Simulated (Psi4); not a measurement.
# NaI (Sodium Iodide) at QCISD(T)/def2-SVPD (core potential)

Aim: the energy change on altering one bond length of NaI (Sodium Iodide) at QCISD(T)/def2-SVPD (core potential), from 2 runs. 

Program for the calculation: Psi4 1.11.

2 further runs of the same task are left out: 1 that didn't finish, 1 set aside as unsound or not needed.

**Experimental background.**

The values below are for the diatomic molecule in the gas phase and come from reference works; they suit a general comparison better than a fine test.

The equilibrium bond length $R_e$ is $2.711\ \text{Å}$ [7]. The electric dipole moment is $9.236\ \mathrm{D}$ [5], also given as $9.24\ \mathrm{D}$ [4]. The nuclear quadrupole coupling of $^{127}\mathrm{I}$ has a magnitude of $259.87\ \mathrm{MHz}$ [8]; this is an old value, and later measurements differ from it slightly.

The dissociation energy $D_0$, counted from the vibrational ground state, is $3.00\ \mathrm{eV}$ [7]. Another compilation gives the bond energy as $297\ \mathrm{kJ\,mol^{-1}}$ [6], or about $3.1\ \mathrm{eV}$. Spin-orbit coupling in the free iodine atom lowers the dissociation limit by about $0.3\ \mathrm{eV}$, so a calculation without it gives too strong a bond. Zero-point motion matters far less, placing $D_0$ only about $0.02\ \mathrm{eV}$ below the well depth.

The first ionisation energy is listed as $7.64\ \mathrm{eV}$ [3]. An appearance potential of $8.7 \pm 0.3\ \mathrm{eV}$ for the parent ion $\mathrm{NaI^+}$, measured on the vapour [2], is an old result from linear extrapolation and lies about $1\ \mathrm{eV}$ above the photoionisation threshold; the lower value is therefore preferred. The electron affinity of the molecule is $0.865 \pm 0.01\ \mathrm{eV}$ [1].

Sources

[1] a printed reference work, on electron affinities of molecules and radicals
[2] a printed reference work, on appearance potentials of alkali halide vapours
[3] a printed reference work, on ionisation energies of gas-phase atoms and small molecules
[4] a printed reference work, on molecular shape, bond polarity and dipole moments
[5] a printed reference work, on electric dipole moments of small molecules
[6] a printed reference work, on melting points, boiling points and bond dissociation energies
[7] a printed reference work, on ionic bonding in alkali halide molecules
[8] a printed reference work, on nuclear quadrupole coupling in diatomic halides

The runs below aren't set against these values.

## 1. The structure to begin with

NaI has 2 atoms, charge 0, and is taken as a singlet. As SMILES, `[Na][I]`. The shape comes from GFN2-xTB, which is rough for such elements, and wasn't checked as a minimum.

Bond lengths: Na1–I2 2.803 Å.

## 2. The energy at QCISD(T)/def2-SVPD (core potential)

Contents of job.json:

```json
{
  "schema_name": "qcschema_input",
  "schema_version": 1,
  "molecule": {
    "schema_name": "qcschema_molecule",
    "schema_version": 2,
    "symbols": ["Na", "I"],
    "geometry": [0.0, 0.0, 0.0, 0.0, 0.0, 5.29712909],
    "molecular_charge": 0,
    "molecular_multiplicity": 1,
    "fix_com": true,
    "fix_orientation": true
  },
  "driver": "energy",
  "model": {
    "method": "qcisd(t)",
    "basis": "def2-SVPD"
  },
  "keywords": {
    "scf_type": "pk",
    "num_frozen_docc": 5
  }
}
```

The run is started by

```console
psi4 --qcschema job.json -n 1 --memory 1600MB
```

stdout:

```text
[...]
    !!!  WARNING: ECP capability is in beta. Please check occupations closely.  !!!
[...]
  Running in c2v symmetry.
[...]
  Nuclear repulsion =   51.914913782099276
[...]
  Multiplicity = 1
[...]
  Nalpha       = 18
  Nbeta        = 18
[...]
    Number of basis functions: 53
[...]
   @RHF iter   1:  -458.22117460883817   -2.54599e+00   2.28618e-02 ADIIS/DIIS
[...]
   @RHF iter  10:  -458.53526221966456   -3.35376e-12   7.10759e-09 DIIS
[...]
    Orbital Energies [Eh]
    ---------------------
    Doubly Occupied:
       1A1   -40.534333     2A1    -7.642422     3A1    -5.492473
       1B1    -5.489944     1B2    -5.489944     4A1    -2.854425
       5A1    -2.186384     2B1    -2.185350     2B2    -2.185350
       1A2    -2.182896     6A1    -2.182896     3B2    -1.578262
       3B1    -1.578262     7A1    -1.577425     8A1    -0.788739
       9A1    -0.320190     4B2    -0.299279     4B1    -0.299279
[...]
  @RHF Final Energy:  -458.53526221966456
   => Energetics <=
    Nuclear Repulsion Energy =             51.9149137820992763
    One-Electron Energy =                -851.1646419872988645
    Two-Electron Energy =                 340.7144659855350710
    Total Energy =                       -458.5352622196645598
[...]
 Multipole Moments:
 ------------------------------------------------------------------------------------
     Multipole            Electronic (a.u.)      Nuclear  (a.u.)        Total (a.u.)
 ------------------------------------------------------------------------------------
 L = 1.  Multiply by 2.5417464519 to convert [e a0] to [Debye]
 Dipole X            :          0.0000000            0.0000000            0.0000000
 Dipole Y            :          0.0000000            0.0000000            0.0000000
 Dipole Z            :       -136.4074288          132.4282273           -3.9792016
 Magnitude           :                                                    3.9792016
[...]
      * MP2 total energy:                   -458.668443235456
[...]
      * MP3 total energy:                   -458.676131935852
[...]
      * QCISD total energy:                 -458.676307179229
[...]
```

The result, in JSON:

```text
{
 "driver": "energy",
 "model": {
  "method": "qcisd(t)",
  "basis": "def2-SVPD"
 },
 "success": true,
 "return_result": -458.67946846274594,
 "properties": {
  "calcinfo_nbasis": 53,
  "calcinfo_nmo": 53,
  "calcinfo_nalpha": 18,
  "calcinfo_nbeta": 18,
  "calcinfo_natom": 2,
  "nuclear_repulsion_energy": 51.914913782099276,
  "return_energy": -458.67946846274594,
  "scf_one_electron_energy": -851.1646419872989,
  "scf_two_electron_energy": 340.71446598553507,
  "scf_dipole_moment": [0.0, 0.0, -3.9792015514797754],
  "scf_total_energy": -458.53526221966456,
  "scf_iterations": 10,
  "mp2_same_spin_correlation_energy": -0.04110358885448029,
  "mp2_opposite_spin_correlation_energy": -0.0920774269367608,
  "mp2_singles_energy": 0.0,
  "mp2_doubles_energy": -0.1331810157912411,
  "mp2_correlation_energy": -0.1331810157912411,
  "mp2_total_energy": -458.6684432354558
 }
}
```

It took 4.2 s on 1 thread of Intel Xeon 6975P-C (Granite Rapids), shared host; peak memory 0.2 GiB.

## 3. The distorted shape at the same level

Contents of job.inp:

```
memory 1.6 GB

molecule {
  Na     0.000000     0.000000    -2.803080
  I      0.000000     0.000000     2.803120
  units angstrom
  no_reorient
  no_com
}

set {
  basis           def2-SVPD
  scf_type        pk
  num_frozen_docc 5
}

e_tot, wfn = energy('qcisd(t)', return_wfn=True)
```

The run is started by

```console
psi4 -n 1 job.inp job.out
```

job.out:

```text
[...]
    !!!  WARNING: ECP capability is in beta. Please check occupations closely.  !!!
[...]
  Running in c2v symmetry.
[...]
  Nuclear repulsion =   25.957642063117621
[...]
  Multiplicity = 1
[...]
  Nalpha       = 18
  Nbeta        = 18
[...]
    Number of basis functions: 53
[...]
   @RHF iter   1:  -458.11147882030895   -2.62670e+00   2.32044e-02 ADIIS/DIIS
[...]
   @RHF iter  13:  -458.44988367830553   -3.97904e-13   1.73214e-09 DIIS
[...]
    Orbital Energies [Eh]
    ---------------------
    Doubly Occupied:
       1A1   -40.665497     2A1    -7.568725     3A1    -5.417916
       1B1    -5.416575     1B2    -5.416575     4A1    -2.977620
       5A1    -2.111595     2B1    -2.111132     2B2    -2.111132
       1A2    -2.109748     6A1    -2.109748     3B2    -1.702042
       3B1    -1.702042     7A1    -1.701498     8A1    -0.708377
       9A1    -0.225874     4B2    -0.225176     4B1    -0.225176
[...]
  @RHF Final Energy:  -458.44988367830553
   => Energetics <=
    Nuclear Repulsion Energy =             25.9576420631176212
    One-Electron Energy =                -799.8021562218739291
    Two-Electron Energy =                 315.3946304804507577
    Total Energy =                       -458.4498836783055253
[...]
 Multipole Moments:
 ------------------------------------------------------------------------------------
     Multipole            Electronic (a.u.)      Nuclear  (a.u.)        Total (a.u.)
 ------------------------------------------------------------------------------------
 L = 1.  Multiply by 2.5417464519 to convert [e a0] to [Debye]
 Dipole X            :          0.0000000            0.0000000            0.0000000
 Dipole Y            :          0.0000000            0.0000000            0.0000000
 Dipole Z            :        -83.9819257           74.1606388           -9.8212869
 Magnitude           :                                                    9.8212869
[...]
      * MP2 total energy:                   -458.583019447730
[...]
      * MP3 total energy:                   -458.590310394024
[...]
      * QCISD total energy:                 -458.590739525582
[...]
```

It took 4.5 s on 1 thread of Intel Xeon 6975P-C (Granite Rapids), shared host; peak memory 0.21 GiB.

## 4. Results

At QCISD(T)/def2-SVPD (core potential), 5 core orbitals frozen:

| quantity | value |
| --- | --- |
| first shape: total energy | -458.67947 Eh |
| first shape: HOMO energy (Hartree–Fock orbitals) | -8.14 eV |
| first shape: LUMO energy (Hartree–Fock orbitals) | -0.59 eV |
| first shape: HOMO–LUMO gap (Hartree–Fock orbitals) | 7.55 eV |
| first shape: correlation energy (5 core orbitals frozen) | -144.2 mEh |
| first shape: T1 diagnostic | 0.006 |
| distorted shape: total energy | -458.59407 Eh |
| distorted shape: HOMO energy (Hartree–Fock orbitals) | -6.13 eV |
| distorted shape: LUMO energy (Hartree–Fock orbitals) | -2.32 eV |
| distorted shape: HOMO–LUMO gap (Hartree–Fock orbitals) | 3.81 eV |
| distorted shape: correlation energy (5 core orbitals frozen) | -144.2 mEh |
| distorted shape: T1 diagnostic | 0.015 |
| energy change with the Na1–I2 bond stretched from 2.803 to 5.606 Å | 2.324 eV |

What this shows: With the Na1–I2 bond stretched from 2.803 to 5.606 Å the energy rises by 2.32 eV (224 kJ/mol). The first shape isn't relaxed at this level, so the change isn't measured from a minimum.
